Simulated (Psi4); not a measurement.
# Cu2 (SMILES [Cu][Cu]) at DSD-PBEP86/def2-SVPD (density fitting for correlation)

Aim: the energy change on altering one bond length of Cu2 at DSD-PBEP86/def2-SVPD (density fitting for correlation), from 2 runs. 

The calculation is run with Psi4 1.11.

15 further runs of the same task are left out: 15 that didn't finish.

**Experimental background.**

The values below describe the free Cu₂ molecule and are all taken from reference works. The spectroscopic constants refer to its ¹Σg⁺ ground state.

Supersonic beam spectroscopy, applied to dimers in a jet, gives a first ionisation potential of 7.894 ± 0.015 eV [2]. A second compilation lists 7.90 eV [1], the same within that uncertainty. The jet work also gives a harmonic stretching frequency of 266.1 cm⁻¹ [2]. Compiled spectroscopic data put ωe at 266.4 cm⁻¹ [6], while another value from gas-phase spectroscopy is 264.55 cm⁻¹ [3]. These three frequencies span just under 2 cm⁻¹.

Optical spectroscopy of the gas-phase dimer gives an equilibrium bond length of 2.220 Å [2]. A compiled distance of 4.19 a.u. [7] agrees with this to within 0.01 Å. Another compilation has 2.21 Å [6], slightly below the usual 2.22 Å and possibly truncated, so 2.220 Å is the better reference.

High-temperature mass spectrometry gives a dissociation energy D₀ of 2.04 eV, corrected to 0 K with partition functions [3]. Compiled bond energies of 46 kcal/mol [4] and 45 ± 2 kcal/mol [5] correspond to about 2.0 eV, and the mass-spectrometric result lies right at the upper limit of the range quoted for the latter. A well depth Dₑ calculated with fixed nuclei should be compared with D₀ only after subtracting the zero-point energy of the stretch, about 0.02 eV.

Thermochemical tables give a standard enthalpy of formation of 484.2 kJ/mol for the gaseous dimer [8]. This is measured from solid copper, so it combines the cost of vaporising two atoms with the energy regained when they bind, and is not itself a bond energy.

Sources

[1] a printed reference work, on ionic radii, ionisation potentials and electron affinities
[2] a printed reference work, on bond lengths and energies of transition metal dimers
[3] a printed reference work, on spectroscopic constants of transition-metal dimer molecules
[4] a printed reference work, on lone pairs, electronegativity and diatomic bond energies
[5] a printed reference work, on relativistic effects in heavy metal hydrides and dimers
[6] a printed reference work, on molecular orbitals and spectroscopic parameters of dimers
[7] a printed reference work, on real-space finite-difference calculations of diatomic molecules
[8] a printed reference work, on standard thermodynamic properties of inorganic substances

The runs below aren't set against these values.

**1. The system as given**

Cu2 has 2 atoms, charge 0, and is taken as a singlet. As SMILES, `[Cu][Cu]`. Geometry: the measured bond length.

Bond lengths: Cu1–Cu2 2.220 Å.

**2. A single-point energy at DSD-PBEP86/def2-SVPD (density fitting for correlation)**

Input file job.inp:

```
memory 1600 MB

molecule {
  0 1
  Cu
  Cu 1 R2

  R2 = 2.2197
  units angstrom
  symmetry c1
}

set {
  puream true
  e_convergence 1e-09
  d_convergence 1e-08
  scf_type pk
  dft_radial_points 99
  dft_spherical_points 590
  num_frozen_docc 10
}

E, wfn = energy("dsd-pbep86/def2-SVPD", return_wfn=True)
```

Run with:

```console
psi4 -i job.inp -o job.out -n 1
```

job.out:

```text
[...]
  Running in c1 symmetry.
[...]
  Nuclear repulsion =  200.494676836270656
[...]
  Multiplicity = 1
[...]
  Nalpha       = 29
  Nbeta        = 29
[...]
    Number of basis functions: 68
[...]
   @RKS iter   1: -3275.14744835552347   -2.79615e+00   4.12580e-02 ADIIS/DIIS
[...]
   @RKS iter  12: -3278.72984879686055   -2.00089e-11   9.40758e-09 DIIS
[...]
    Orbital Energies [Eh]
    ---------------------
    Doubly Occupied:
       1A   -326.731436     2A   -326.731407     3A    -40.085780
       4A    -40.085769     5A    -35.031528     6A    -35.031523
       7A    -35.030847     8A    -35.030847     9A    -35.030828
      10A    -35.030828    11A     -4.728044    12A     -4.727247
      13A     -3.108723    14A     -3.102040    15A     -3.101543
      16A     -3.101543    17A     -3.100977    18A     -3.100977
      19A     -0.410523    20A     -0.400282    21A     -0.400282
      22A     -0.383146    23A     -0.383146    24A     -0.376607
      25A     -0.376607    26A     -0.362921    27A     -0.362921
      28A     -0.353068    29A     -0.222371
[...]
  @RKS Final Energy: -3278.72984879686055
   => Energetics <=
    Nuclear Repulsion Energy =            200.4946768362706564
    One-Electron Energy =               -4979.8110680856671024
    Two-Electron Energy =                1538.7381021811549999
    DFT Exchange-Correlation Energy =     -38.1515597286188779
    Empirical Dispersion Energy =           0.0000000000000000
    VV10 Nonlocal Energy =                  0.0000000000000000
    Total Energy =                      -3278.7298487968600966
[...]
 Multipole Moments:
 ------------------------------------------------------------------------------------
     Multipole            Electronic (a.u.)      Nuclear  (a.u.)        Total (a.u.)
 ------------------------------------------------------------------------------------
 L = 1.  Multiply by 2.5417464519 to convert [e a0] to [Debye]
 Dipole X            :         -0.0000000            0.0000000           -0.0000000
 Dipole Y            :         -0.0000000            0.0000000           -0.0000000
 Dipole Z            :         -0.0000000            0.0000000           -0.0000000
 Magnitude           :                                                    0.0000000
[...]
```

It took 4.2 s on 1 thread of Intel Xeon Platinum 8488C (Sapphire Rapids), shared host; peak memory 0.41 GiB.

**3. The distorted shape**

Input file run_ase.py:

```python
import numpy as np
from ase.calculators.psi4 import Psi4
from ase import Atoms

atoms = Atoms(['Cu', 'Cu'], positions=[
    [0.000000, 0.000000, -1.775800],
    [0.000000, 0.000000, 2.219700],
])
calc = Psi4(atoms=atoms, method='dsd-pbep86', basis='def2-SVPD', memory='1600MB', num_threads=1, charge=0, multiplicity=1, label='calc')
calc.psi4.set_options({'puream': True, 'e_convergence': 1e-09, 'd_convergence': 1e-08, 'scf_type': 'pk', 'dft_radial_points': 99, 'dft_spherical_points': 590, 'num_frozen_docc': 10})
atoms.calc = calc

print(f'energy: {atoms.get_potential_energy():.6f} eV')
```

Run with:

```console
python run_ase.py
```

calc.dat:

```text
[...]
  Running in c1 symmetry.
[...]
  Nuclear repulsion =  111.384816461887127
[...]
  Multiplicity = 1
[...]
  Nalpha       = 29
  Nbeta        = 29
[...]
    Number of basis functions: 68
[...]
   @RKS iter   1: -3275.18499828865697   -3.77858e+00   4.01978e-02 DIIS/ADIIS
[...]
   @RKS iter  12: -3278.67018045578834   -7.27596e-12   5.17219e-09 DIIS
[...]
    Orbital Energies [Eh]
    ---------------------
    Doubly Occupied:
       1A   -326.733678     2A   -326.733672     3A    -40.085866
       4A    -40.085862     5A    -35.031699     6A    -35.031699
       7A    -35.031697     8A    -35.031697     9A    -35.031466
      10A    -35.031458    11A     -4.734276    12A     -4.734272
      13A     -3.111141    14A     -3.111141    15A     -3.111127
      16A     -3.111127    17A     -3.110815    18A     -3.110767
      19A     -0.391210    20A     -0.391210    21A     -0.391185
      22A     -0.391184    23A     -0.390810    24A     -0.390810
      25A     -0.390578    26A     -0.390578    27A     -0.389995
      28A     -0.389535    29A     -0.180096
[...]
  @RKS Final Energy: -3278.67018045578834
   => Energetics <=
    Nuclear Repulsion Energy =            111.3848164618871266
    One-Electron Energy =               -4801.2286556246626787
    Two-Electron Energy =                1449.3104400188658474
    DFT Exchange-Correlation Energy =     -38.1367813118786714
    Empirical Dispersion Energy =           0.0000000000000000
    VV10 Nonlocal Energy =                  0.0000000000000000
    Total Energy =                      -3278.6701804557878859
[...]
 Multipole Moments:
 ------------------------------------------------------------------------------------
     Multipole            Electronic (a.u.)      Nuclear  (a.u.)        Total (a.u.)
 ------------------------------------------------------------------------------------
 L = 1.  Multiply by 2.5417464519 to convert [e a0] to [Debye]
 Dipole X            :          0.0000000            0.0000000            0.0000000
 Dipole Y            :         -0.0000000            0.0000000           -0.0000000
 Dipole Z            :          0.0000000            0.0000000            0.0000000
 Magnitude           :                                                    0.0000000
[...]
```

The script printed:

```text
energy: -89227.306215 eV
```

Wall time 5.4 s (1 thread of Intel Xeon Platinum 8488C (Sapphire Rapids), shared host); peak memory 0.43 GiB.

**4. Results**

Level: DSD-PBEP86/def2-SVPD (density fitting for correlation), 10 core orbitals frozen.

| quantity | value |
| --- | --- |
| first shape: total energy | -3279.11959 Eh |
| first shape: HOMO energy (SCF part's orbitals) | -6.05 eV |
| first shape: LUMO energy (SCF part's orbitals) | -0.41 eV |
| first shape: HOMO–LUMO gap (SCF part's orbitals) | 5.64 eV |
| distorted shape: total energy | -3279.04305 Eh |
| distorted shape: HOMO energy (SCF part's orbitals) | -4.90 eV |
| distorted shape: LUMO energy (SCF part's orbitals) | -1.53 eV |
| distorted shape: HOMO–LUMO gap (SCF part's orbitals) | 3.37 eV |
| energy change with the Cu1–Cu2 bond stretched from 2.220 to 3.995 Å | 2.083 eV |

What this shows: One bond (distorted shape) is far stretched, which a spin-restricted single reference describes badly; a broken-symmetry solution may lie lower. With the Cu1–Cu2 bond stretched from 2.220 to 3.995 Å the energy rises by 2.08 eV (201 kJ/mol). The first shape isn't relaxed at this level, so the change isn't measured from a minimum. A restricted reference can't describe the breaking bond well at this length.
